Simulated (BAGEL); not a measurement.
# C2F4 (tetrafluoroethylene) at HF/STO-3G (density fitting with qzvpp-jkfit)

Aim: the vertical singlet–triplet gap of C2F4 (tetrafluoroethylene) at HF/STO-3G (density fitting with qzvpp-jkfit), from 2 runs. 

The calculation is run with BAGEL 1.2.2.

1 further run of the same task is left out (set aside as unsound or not needed).

**What is known from experiment.**

Tetrafluoroethylene, C₂F₄: measured energies and geometry of the free molecule

These values for gaseous C₂F₄ come from reference works. Dissociative photoionization gives 0 K onsets of 13.717 ± 0.007 eV for CF₃⁺ + CF, 13.740 ± 0.01 eV for CF⁺ + CF₃ and 14.16 ± 0.04 eV for CF₂⁺ + CF₂ [1]. The first two channels differ only in which fragment carries the charge, so their separation of 0.023 eV is the difference between the ionization energies of CF and CF₃. The 0 K onset for CF⁺ + CF₂ + F is 17.39 ± 0.06 eV [1]. It lies 3.65 eV above that for CF⁺ + CF₃, which corresponds to the energy needed to remove F from CF₃. Loss of F from excited states, giving C₂F₃⁺, sets in at 15.88 ± 0.03 eV [1]; this onset is better taken as an upper limit to the ground-state reaction energy than as that energy itself.

The first ionization potential is 10.12 eV [2], close to the well-known adiabatic value. A vertical energy calculated at the neutral geometry lies higher, because the C=C bond lengthens on ionization.

The C–F bond length from gas electron diffraction is 1.319 Å [5]. The F–C–F angle is given as 112.4° [4] and as 114° [3]; the latter is an older, rounded value, and the former is preferred.

The compiled formation enthalpies are doubtful. They are −155.5 kcal/mol at 298.15 K and −154.68 kcal/mol at 0 K [7], and −650.6 kJ/mol [6], which is the 298.15 K value in other units and not independent support. All are old and not negative enough: the usual room-temperature value is now about −675 kJ/mol.

Sources

[1] a printed reference work, on dissociative photoionization thermochemistry of fluorinated ethenes
[2] a printed reference work, on ionization potentials of molecular species
[3] a printed reference work, on bond angles and electron pair repulsion in molecules
[4] a printed reference work, on molecular geometry and bond angles from electron pair domains
[5] a printed reference work, on gas-phase molecular structures of organic and organometallic molecules
[6] a printed reference work, on thermochemistry of gases and solids in plasma processing
[7] a printed reference work, on thermochemical properties of small carbon compounds

The runs below aren't set against these values.

### Step 1. Starting point

C2F4 has 6 atoms, charge 0, and is taken as a singlet. SMILES: `FC(F)=C(F)F`. Geometry: relaxed at PBE0-D4/def2-TZVP.

Bond lengths: F1–C2 1.310 Å, C2–F3 1.310 Å, C2–C4 1.320 Å, C4–F5 1.310 Å, C4–F6 1.310 Å. Angles: F1–C2–F3 113.3°, F1–C2–C4 123.4°, F3–C2–C4 123.4°, C2–C4–F5 123.4°, C2–C4–F6 123.4°, F5–C4–F6 113.3°.

### Step 2. The energy at HF/STO-3G (density fitting with qzvpp-jkfit)

The input, calc.json:

```json
{ "bagel" : [

{
  "title" : "molecule",
  "basis" : "sto-3g",
  "df_basis" : "qzvpp-jkfit",
  "angstrom" : true,
  "geometry" : [
    { "atom" : "F", "xyz" : [    1.169200,   -1.134500,   -0.708000 ] },
    { "atom" : "C", "xyz" : [    0.202500,   -0.640200,    0.025700 ] },
    { "atom" : "F", "xyz" : [   -0.337500,   -1.520600,    0.832300 ] },
    { "atom" : "C", "xyz" : [   -0.188400,    0.618800,   -0.041100 ] },
    { "atom" : "F", "xyz" : [    0.351500,    1.499300,   -0.847600 ] },
    { "atom" : "F", "xyz" : [   -1.155200,    1.113100,    0.692600 ] }
  ]
},
{ "title" : "hf" },
{ "title" : "print", "file" : "orbitals.molden", "orbitals" : true }

]}
```

Run with:

```
$ BAGEL_NUM_THREADS=1 BAGEL calc.json > calc.out
```

Log:

```text
* using 1 threads per process

  ===============================================================
  ===============================================================

  *** Geometry ***

  { "atom" : "F", "xyz" : [      2.209468,     -2.143894,     -1.337926 ] },
  { "atom" : "C", "xyz" : [      0.382670,     -1.209803,      0.048566 ] },
  { "atom" : "F", "xyz" : [     -0.637783,     -2.873518,      1.572819 ] },
  { "atom" : "C", "xyz" : [     -0.356024,      1.169363,     -0.077668 ] },
  { "atom" : "F", "xyz" : [      0.664239,      2.833266,     -1.601732 ] },
  { "atom" : "F", "xyz" : [     -2.183012,      2.103454,      1.308824 ] },

  Number of auxiliary basis functions:      458

  Since a DF basis is specified, we compute 2- and 3-index integrals:
    o Being stored without compression. Storage requirement is 0.003 GB

  Number of basis functions:       30
  Number of electrons      :       48

    * METHOD: MOLECULE                             0.13

  *** RHF ***

  === Nuclear Repulsion ===
   245.5552206897

      * DIIS with orbital gradients will be used.

  === RHF iteration (sto-3g) ===
      0       -466.72797190          0.02470281           0.02
      1       -466.88302356          0.00727972           0.02
      2       -466.89659253          0.00143335           0.02
      3       -466.89776449          0.00022357           0.02
      4       -466.89779016          0.00002749           0.02
      5       -466.89779044          0.00000311           0.02
      6       -466.89779045          0.00000032           0.02
      7       -466.89779045          0.00000007           0.02
      8       -466.89779045          0.00000001           0.02
      9       -466.89779045          0.00000000           0.02
    * SCF iteration converged.

    * Permanent dipole moment:
           (   -0.000101,     0.000068,     0.000060) a.u.

    * METHOD: HF                                   0.26

    * METHOD: PRINT                                0.00

  ===============================================================
```

Wall time 0.56 s (1 thread of Arm Neoverse V2, shared host).

### Step 3. The triplet, same level

The input, input.json:

```json
{ "bagel" : [

{
  "title" : "molecule",
  "basis" : "sto-3g",
  "df_basis" : "qzvpp-jkfit",
  "angstrom" : true,
  "geometry" : [
    { "atom" : "F", "xyz" : [       1.169200,      -1.134500,      -0.708000 ] },
    { "atom" : "C", "xyz" : [       0.202500,      -0.640200,       0.025700 ] },
    { "atom" : "F", "xyz" : [      -0.337500,      -1.520600,       0.832300 ] },
    { "atom" : "C", "xyz" : [      -0.188400,       0.618800,      -0.041100 ] },
    { "atom" : "F", "xyz" : [       0.351500,       1.499300,      -0.847600 ] },
    { "atom" : "F", "xyz" : [      -1.155200,       1.113100,       0.692600 ] }
  ]
},

{
  "title" : "uhf",
  "nopen" : 2
},

{
  "title" : "print",
  "file" : "orbitals.molden",
  "orbitals" : true
}

]}
```

Run with:

```
$ BAGEL_NUM_THREADS=1 BAGEL input.json > input.out
```

Log:

```text
* using 1 threads per process

  ===============================================================
  ===============================================================

  *** Geometry ***

  { "atom" : "F", "xyz" : [      2.209468,     -2.143894,     -1.337926 ] },
  { "atom" : "C", "xyz" : [      0.382670,     -1.209803,      0.048566 ] },
  { "atom" : "F", "xyz" : [     -0.637783,     -2.873518,      1.572819 ] },
  { "atom" : "C", "xyz" : [     -0.356024,      1.169363,     -0.077668 ] },
  { "atom" : "F", "xyz" : [      0.664239,      2.833266,     -1.601732 ] },
  { "atom" : "F", "xyz" : [     -2.183012,      2.103454,      1.308824 ] },

  Number of auxiliary basis functions:      458

  Since a DF basis is specified, we compute 2- and 3-index integrals:
    o Being stored without compression. Storage requirement is 0.003 GB

  Number of basis functions:       30
  Number of electrons      :       48

    * METHOD: MOLECULE                             0.14

  *** Open-shell HF ***

  === Nuclear Repulsion ===
   245.5552206897

      * DIIS with orbital gradients will be used.

  === UHF iteration (sto-3g) ===
      0       -466.61430331          0.04462053           0.04
      1       -466.74788171          0.01234639           0.04
      2       -466.75942800          0.00411435           0.04
      3       -466.76091737          0.00140535           0.04
      4       -466.76160686          0.00041679           0.04
      5       -466.76171246          0.00003647           0.04
      6       -466.76171797          0.00000881           0.04
      7       -466.76171904          0.00000266           0.04
      8       -466.76171941          0.00000125           0.04
      9       -466.76171952          0.00000032           0.04
     10       -466.76171953          0.00000005           0.04
     11       -466.76171953          0.00000001           0.04
     12       -466.76171953          0.00000000           0.04
    * SCF iteration converged.

    * S^2 (UHF) is 2.0150

    * Permanent dipole moment:
           (   -0.000103,     0.000068,     0.000081) a.u.

    * METHOD: UHF                                  0.59

    * METHOD: PRINT                                0.00

  ===============================================================
```

Wall time 0.89 s (1 thread of Arm Neoverse V2, shared host).

### Step 4. Results

At HF/STO-3G (density fitting with qzvpp-jkfit):

| quantity | value |
| --- | --- |
| singlet: total energy | -466.89779 Eh |
| singlet: dipole moment | 0.00 D |
| singlet: HOMO energy | -7.33 eV |
| singlet: LUMO energy | 8.37 eV |
| singlet: HOMO–LUMO gap | 15.70 eV |
| triplet: total energy | -466.76172 Eh |
| triplet: dipole moment | 0.00 D |
| triplet: ⟨S²⟩ | 2.015 |
| vertical energy of the triplet above the singlet | 3.703 eV |

At this shape the triplet lies 3.70 eV (357 kJ/mol) above the singlet. In a minimal basis such a difference can be off by several eV, whatever the method.
